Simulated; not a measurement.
# Two attempts at SiF2 (SMILES F[Si]F)

Wanted: a single-point energy of SiF2, RPA@wPBEh/jun-cc-pV(T+d)Z (sfX2C, accuracy low).

The calculation is run with an electronic-structure code.

10 further runs of the same task are left out: 5 for a known fault of the program, 5 set aside as unsound or not needed.

**What is known from experiment.**

The species is the free difluorosilylene molecule, with a singlet ground state, X ¹A₁. All values are taken from reference works.

Geometry offers the most direct comparison. Microwave spectroscopy gives an equilibrium Si–F distance of 1.590 Å and an equilibrium F–Si–F angle of 100.8° [5], which correspond to the minimum of a calculated potential surface. The effective r₀ angle is 101.0° [4]. The rotational constants A₀ = 1.021, B₀ = 0.294 and C₀ = 0.228 cm⁻¹ [4] belong to the ground vibrational level, so constants computed from a static geometry differ from them by vibrational averaging.

For the gas, the symmetric stretch is given as 853 cm⁻¹ and the bend as 344 cm⁻¹ [3]. A second compilation puts the bend at 345 cm⁻¹, listed with matrix data but possibly from gas-phase work, and the symmetric and antisymmetric stretches of the matrix-isolated molecule at 851.5 and 864.6 cm⁻¹ [2]. These are observed fundamentals. Harmonic frequencies should lie above them, by roughly 10 cm⁻¹ for the stretches and less for the bend. The matrix values also contain a shift due to the host, which a calculation on the free molecule leaves out.

The electric dipole moment of the singlet is 1.23 ± 0.02 D [1].

Two excited states have r₀ structures from electronic spectroscopy. The triplet ³B₁ has a bond length of 1.586 Å and an angle of 113.1°, and the singlet ¹B₁ has 1.601 Å and 115.9° [3]. The origin T₀₀ of the triplet lies 26319.478 cm⁻¹ above the ground state [3]. It connects the lowest vibrational levels of the two states, so its counterpart is the adiabatic energy difference corrected for the change in zero-point energy, not the vertical excitation energy. The singlet A ¹B₁ is excited from the ground state at 225 nm in laser-induced fluorescence on fluorine-containing plasmas [6]. That wavelength marks a vibronic transition and is likewise no measure of the vertical energy.

The enthalpy of formation is much less settled. The values for the gas are −638 ± 6 kJ/mol at 298 K [9], −619 ± 17 kJ/mol from tensimetric work [7], −587.85 kJ/mol [8] and −582 kJ/mol from transpiration measurements [7]. The first two agree within their uncertainties. The last two are older values and carry less weight. With 56 kJ/mol between the extremes, the set can expose a gross error in a computed enthalpy but cannot rank good methods.

The first ionisation energy of 11.29 ± 0.1 eV, from retarding-potential-difference electron impact [10], is an old threshold. Later values are lower, near 10.8 eV, and it is a poor target for calculation.

Sources

[1] a printed reference work, on gas-phase electric dipole moments of inorganic molecules
[2] a printed reference work, on vibrational frequencies of triatomic metal halides
[3] a printed reference work, on spectroscopy of triatomic heavy carbene analogs
[4] a printed reference work, on rotational constants and geometry of small molecules
[5] a printed reference work, on gas-phase molecular structures of inorganic molecules
[6] a printed reference work, on laser-induced fluorescence detection of plasma species
[7] a printed reference work, on structures and heats of formation of silylenes
[8] a printed reference work, on thermochemical and exergy tables of inorganic chemicals
[9] a printed reference work, on enthalpies of formation of free radicals
[10] a printed reference work, on ionization and appearance potentials of silicon compounds

The runs below aren't set against these values.

## 1. Starting point

The species is SiF2 (3 atoms), meant as a singlet with charge 0. As SMILES, `F[Si]F`. The shape is that of a PBE0-D4/def2-TZVP optimisation.

Bond lengths: F1–Si2 1.602 Å, Si2–F3 1.602 Å. Angles: F1–Si2–F3 100.6°.

## 2. Try one

Contents of molecule.yaml:

```yaml
crystal:
  periodic: [false, false, false]
  atoms:
    - {symbol: F, position_ang: [0.166300, 1.246800, 0.229400]}
    - {symbol: Si, position_ang: [-0.594900, -0.046400, -0.330100]}
    - {symbol: F, position_ang: [0.428600, -1.200400, 0.100700]}
basis:
  gaussian:
    orbitals: jun-cc-pV_T+d_Z.json
    fitting:
      mean_field: STO-3G
accuracy: low
correlation:
  method: rpa
hamiltonian:
  xc: {name: wPBEh}
  pseudopotentials:
    relativity: scalar
```

The basis set jun-cc-pV(T+d)Z is read from a file made from the Basis Set Exchange's data (not shown).

Command:

```sh
dft run molecule.yaml --threads 1 --pin off --max-ram 2610MiB --events-out events.jsonl --progress --plain --runs-dir runs
```

The program printed:

```text
Warning: RAYON_NUM_THREADS=1 ignored (pool sized by the plan → 1); use --threads N
Functional definition: wPBEh
  name "wPBEh"
  parameter a = 0.25
  parameter omega = 0.11/bohr
  exchange = wpbe_x - a*pbe_x_sr(omega) + a*exact_x_sr(omega)
  correlation = pbe_c
19 factors; integrals over basis functions are off by at most 2.5e1 eV
19 factors; integrals over basis functions are off by at most 1.8e-3 eV
mean field evaluation 1: about -13372.7015 eV, gradient 2.7e1 eV
mean field evaluation 2: about -13372.7051 eV, gradient 2.7e1 eV
mean field evaluation 4: about -13374.0023 eV, gradient 1.6e0 eV
mean field evaluation 8: about -13374.0079 eV, gradient 3.6e-2 eV
mean field evaluation 16: about -13374.0079 eV, gradient 2.3e-6 eV
mean field -13374.00789668 eV, -491.4857249749 hartree, gradient 2.4e-6 eV, S^2 0.000000; 0 other end points of the search recorded, 0 dependent functions left out
7 core orbitals not correlated: weight in the atoms' cores, before any rotation towards them, 1.000 or more for the frozen orbitals, at most 0.000 for the correlated occupied ones
reference -13224.71639702 eV, -485.9993635557 hartree; 9, 9 occupied and 110, 110 virtual orbitals, 19 factors
Total energy: -13237.86899079 eV, -486.4827124616 hartree
Relativity: scalar
```

It took 3.3 s on 1 thread of Intel Xeon Platinum 8375C at 2.90GHz (Ice Lake), shared host; peak memory 0.12 GiB.

## 3. Reading the log

It ran to the end. The result can't be trusted all the same.

Cause: the fitting set doesn't suit the orbital basis or method. To mend it: integral approximation default in place of STO-3G.

## 4. Second attempt

molecule.yaml, as its differences from that of step 2:

```diff
@@ -9,7 +9,7 @@
     orbitals: jun-cc-pV_T+d_Z.json
-    fitting:
-      mean_field: STO-3G
-accuracy: low
+output:
+  orbitals: {seedname: orbitals}
 correlation:
   method: rpa
+accuracy: low
 hamiltonian:
```

The basis set jun-cc-pV(T+d)Z is read from a file made from the Basis Set Exchange's data (not shown).

Command:

```sh
dft run molecule.yaml --threads 1 --pin off --max-ram 2610MiB --events-out events.jsonl --progress --plain --runs-dir runs
```

The program printed, cut to the lines that bear on the results:

```text
Warning: RAYON_NUM_THREADS=1 ignored (pool sized by the plan → 1); use --threads N
Functional definition: wPBEh
  name "wPBEh"
[...]
784 factors; integrals over basis functions are off by at most 6.1e-4 eV
48 factors; integrals over basis functions are off by at most 7.0e-5 eV
[...]
mean field -13328.00043001 eV, -489.7949817598 hartree, gradient 6.7e-6 eV, S^2 0.000000; 0 other end points of the search recorded, 0 dependent functions left out
7 core orbitals not correlated: weight in the atoms' cores, before any rotation towards them, 1.000 or more for the frozen orbitals, at most 0.000 for the correlated occupied ones
reference -13297.90957520 eV, -488.6891632419 hartree; 9, 9 occupied and 110, 110 virtual orbitals, 784 factors
Total energy: -13321.50365169 eV, -489.5562295602 hartree
Relativity: scalar
```

Run time: 5.1 s. Hardware: 1 thread of Intel Xeon Platinum 8375C at 2.90GHz (Ice Lake), shared host; peak memory 0.22 GiB.

## 5. Results

Level: RPA@wPBEh/jun-cc-pV(T+d)Z (sfX2C, accuracy low).

| quantity | value |
| --- | --- |
| total energy | -489.55623 Eh |
| HOMO energy (wPBEh Kohn–Sham orbitals) | -8.00 eV |
| LUMO energy (wPBEh Kohn–Sham orbitals) | -2.61 eV |
| HOMO–LUMO gap (wPBEh Kohn–Sham orbitals) | 5.39 eV |
| RPA correlation energy (valence) | -867.1 mEh |

In words: The first attempt's energy was +83.635 eV off this one. The accuracy setting is loose, so the last digits carry no meaning.
